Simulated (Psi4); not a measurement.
**GeH3F (fluorogermane): CAM-B3LYP/aug-cc-pVDZ**

What is the vertical ionisation energy of GeH3F (fluorogermane) at CAM-B3LYP/aug-cc-pVDZ? 

Program for the calculation: Psi4 1.11.

1 further run of the same task is left out (set aside as unsound or not needed).

**What is known from experiment.**

Vibrational spectroscopy of the gas gives all six fundamentals of this C₃ᵥ molecule, here as compiled values. The Ge–H stretches lie at 2120.6 cm⁻¹ (ν₁, a₁) and 2131.8 cm⁻¹ (ν₄, e) [1]. The GeH₃ deformations follow at 859.0 cm⁻¹ (ν₂, a₁) and 874.2 cm⁻¹ (ν₅, e), the Ge–F stretch at 689.1 cm⁻¹ (ν₃, a₁) and the GeH₃ rock at 642.5 cm⁻¹ (ν₆, e) [1]. These are observed fundamentals, so they include anharmonicity. It matters most for the Ge–H stretches, where harmonic wavenumbers lie higher by very roughly 70 cm⁻¹.

Microwave and infrared spectroscopy together give a Ge–F bond length of 1.732 Å in the gas, also a compiled value [2]. Zero-point motion generally makes a bond length derived from rotational constants slightly longer than the equilibrium one, here by perhaps a few thousandths of an ångström.

Photoelectron spectroscopy of the gas gives a compiled vertical ionisation energy of 12.3 eV for the 2e orbital [3]. The label counts valence orbitals only, since an all-electron numbering would also include e orbitals of the germanium core. The matching calculated quantity is the energy difference between cation and neutral molecule, both at the neutral geometry; an adiabatic value would also include the relaxation of the cation.

Sources

[1] a printed reference work, on vibrational frequencies of small polyatomic molecules
[2] a printed reference work, on gas-phase molecular structures, bond lengths and angles
[3] a printed reference work, on photoelectron ionization energies of small inorganic molecules

This is context; the session makes no direct comparison.

## Step 1: The molecule

GeH3F: 5 atoms, total charge 0, spin state singlet. SMILES: `[F][GeH3]`. Geometry: relaxed at PBE0-D4/def2-TZVP.

Bond lengths: F1–Ge2 1.742 Å, Ge2–H3 1.533 Å, Ge2–H4 1.533 Å, Ge2–H5 1.533 Å. Angles: F1–Ge2–H3 106.2°, F1–Ge2–H4 106.2°, F1–Ge2–H5 106.3°, H3–Ge2–H4 112.5°, H3–Ge2–H5 112.5°, H4–Ge2–H5 112.5°.

## Step 2: Energy and gradient at CAM-B3LYP/aug-cc-pVDZ

Input file input.inp:

```
memory 1600 mb

molecule {
  0 1
  F     -1.97759839     0.89629710     2.19623970
  Ge     0.12887932    -0.07861261    -0.13757206
  H      2.51522547    -0.96753978     1.24457363
  H     -1.18637006    -2.22609737    -1.57074035
  H      0.61434996     2.23667984    -1.81054660
  units bohr
  symmetry c1
}

set {
  basis                aug-cc-pVDZ
  puream               true
  e_convergence        1e-09
  d_convergence        1e-08
  scf_type             pk
  dft_radial_points    99
  dft_spherical_points 590
}

energy_value, wavefunction = gradient('cam-b3lyp', return_wfn=True)
oeprop(wavefunction, 'MAYER_INDICES', 'DIPOLE', 'MULLIKEN_CHARGES', title='CAM-B3LYP')
```

Launch:

```
$ psi4 -n 1 input.inp input.out
```

input.out:

```text
[...]
  Running in c1 symmetry.
[...]
  Nuclear repulsion =  126.699030089755894
[...]
  Multiplicity = 1
[...]
  Nalpha       = 22
  Nbeta        = 22
[...]
    Number of basis functions: 86
[...]
   @RKS iter   1: -2178.06756800995390   -3.03705e+00   1.42551e-02 ADIIS/DIIS
[...]
   @RKS iter  10: -2178.74673473709436   -5.45697e-12   3.88891e-09 DIIS
[...]
  @RKS Final Energy: -2178.74673473709436
   => Energetics <=
    Nuclear Repulsion Energy =            126.6990300897558939
    One-Electron Energy =               -3287.0094247701435961
    Two-Electron Energy =                1051.8420070218073761
    DFT Exchange-Correlation Energy =     -70.2783470785143436
    Empirical Dispersion Energy =           0.0000000000000000
    VV10 Nonlocal Energy =                  0.0000000000000000
    Total Energy =                      -2178.7467347370948119
[...]
  -Total Gradient:
     Atom            X                  Y                   Z
    ------   -----------------  -----------------  -----------------
       1        0.007557106339    -0.003506633943    -0.008367603511
       2       -0.008342928535     0.003892689405     0.009237182638
       3        0.000548412820    -0.000228084591     0.000014312491
       4       -0.000025516006    -0.000433298097    -0.000421694449
       5        0.000263856466     0.000274740154    -0.000463402917
[...]
 Multipole Moments:
 ------------------------------------------------------------------------------------
     Multipole            Electronic (a.u.)      Nuclear  (a.u.)        Total (a.u.)
 ------------------------------------------------------------------------------------
 L = 1.  Multiply by 2.5417464519 to convert [e a0] to [Debye]
 Dipole X            :          0.3407077            0.2320869            0.5727946
 Dipole Y            :         -0.1571273           -0.1077987           -0.2649260
 Dipole Z            :         -0.3778966           -0.2568343           -0.6347309
 Magnitude           :                                                    0.8950770
[...]
  Mulliken Charges: (a.u.)
   Center  Symbol    Alpha    Beta     Spin     Total
       1     F     4.80585  4.80585  0.00000 -0.61169
       2    GE    15.99846 15.99846  0.00000  0.00308
       3     H     0.39856  0.39856  0.00000  0.20289
       4     H     0.39857  0.39857  0.00000  0.20285
       5     H     0.39856  0.39856  0.00000  0.20288
   Total alpha = 22.00000, Total beta = 22.00000, Total charge = -0.00000
  Mayer Bond Indices:
[...]
```

Wall time 69 s (1 thread of Intel Xeon 6975P-C (Granite Rapids), shared host); peak memory 1.2 GiB.

## Step 3: The doublet cation at the same level

Input file fgeh3.in:

```
memory 1600 MB

molecule {
  1 2
  F
  Ge 1 1.741819
  H 2 1.53326 1 106.24363
  H 2 1.533294 3 112.48351 1 -115.84289
  H 2 1.533254 3 112.49439 4 -128.29267
  symmetry c1
}

set globals {
  basis                aug-cc-pVDZ
  reference            uks
  puream               true
  e_convergence        1e-09
  d_convergence        1e-08
  scf_type             pk
  dft_radial_points    99
  dft_spherical_points 590
  maxiter              100
}

energy_value, wavefunction = gradient('cam-b3lyp', return_wfn=True)
print_variables()
```

Launch:

```
$ psi4 -n 1 fgeh3.in fgeh3.out
```

fgeh3.out:

```text
[...]
  Running in c1 symmetry.
[...]
  Nuclear repulsion =  126.699041272577276
[...]
  Multiplicity = 2
[...]
  Nalpha       = 22
  Nbeta        = 21
[...]
    Number of basis functions: 86
[...]
   @UKS iter   1: -2177.67609889892901   -2.64558e+00   1.40854e-02 ADIIS/DIIS
[...]
   @UKS iter  32: -2178.28932477557782    3.18323e-12   7.67495e-09 DIIS
[...]
   @S^2 Observed:                7.681829755E-01
[...]
    Orbital Energies [Eh]
    ---------------------
    Alpha Occupied:
       1A   -399.183720     2A    -50.218900     3A    -44.743775
       4A    -44.742960     5A    -44.741293     6A    -25.063086
       7A     -6.645432     8A     -4.821072     9A     -4.818912
      10A     -4.812513    11A     -1.650935    12A     -1.640128
      13A     -1.633923    14A     -1.633890    15A     -1.631579
      16A     -1.517814    17A     -0.955916    18A     -0.804157
      19A     -0.791894    20A     -0.769374    21A     -0.738584
      22A     -0.676750
    Alpha Virtual:
      23A     -0.221950    24A     -0.190451    25A     -0.154797
[...]
  @UKS Final Energy: -2178.28932477557782
   => Energetics <=
    Nuclear Repulsion Energy =            126.6990412725772757
    One-Electron Energy =               -3274.1149495288000253
    Two-Electron Energy =                1039.1836276323867878
    DFT Exchange-Correlation Energy =     -70.0570441517422609
    Empirical Dispersion Energy =           0.0000000000000000
    VV10 Nonlocal Energy =                  0.0000000000000000
    Total Energy =                      -2178.2893247755782795
[...]
 Multipole Moments:
 ------------------------------------------------------------------------------------
     Multipole            Electronic (a.u.)      Nuclear  (a.u.)        Total (a.u.)
 ------------------------------------------------------------------------------------
 L = 1.  Multiply by 2.5417464519 to convert [e a0] to [Debye]
 Dipole X            :          0.3513185            0.0003718            0.3516903
 Dipole Y            :         -0.1976536           -0.0003010           -0.1979546
 Dipole Z            :          0.9512993            0.3625582            1.3138575
 Magnitude           :                                                    1.3744430
[...]
  -Total Gradient:
     Atom            X                  Y                   Z
    ------   -----------------  -----------------  -----------------
       1       -0.006182477353     0.003490404546    -0.008034065049
       2        0.055075225617    -0.030998384276     0.019177574339
       3       -0.015453565418     0.025401118938    -0.006302772389
       4       -0.029935333928     0.000326243404    -0.006420279655
       5       -0.003503716544     0.001780677112     0.001581511153
[...]
```

Wall time 1.7 min (1 thread of Intel Xeon 6975P-C (Granite Rapids), shared host); peak memory 1.2 GiB.

## Step 4: Summary of results

At CAM-B3LYP/aug-cc-pVDZ:

| quantity | value |
| --- | --- |
| singlet GeH3F: total energy | -2178.74673 Eh |
| singlet GeH3F: dipole moment | 2.28 D |
| singlet GeH3F: HOMO energy | -11.13 eV |
| singlet GeH3F: LUMO energy | 0.12 eV |
| singlet GeH3F: HOMO–LUMO gap | 11.25 eV |
| singlet GeH3F: largest force on an atom | 0.671 eV/Å |
| doublet cation: total energy | -2178.28932 Eh |
| doublet cation: HOMO energy (highest over α and β) | -17.94 eV |
| doublet cation: LUMO energy (lowest over α and β) | -13.76 eV |
| doublet cation: ⟨S²⟩ | 0.768 |
| doublet cation: largest force on an atom | 3.396 eV/Å |
| vertical ionisation energy (to the doublet cation) | 12.447 eV |

In words: Removing an electron at fixed nuclei costs 12.45 eV (287 kcal/mol). The largest force (singlet GeH3F) is 0.67 eV/Å: the shape isn't a stationary point for this species at this level. −ε(HOMO) before ionisation, 11.13 eV, is 1.31 eV below this ionisation energy.
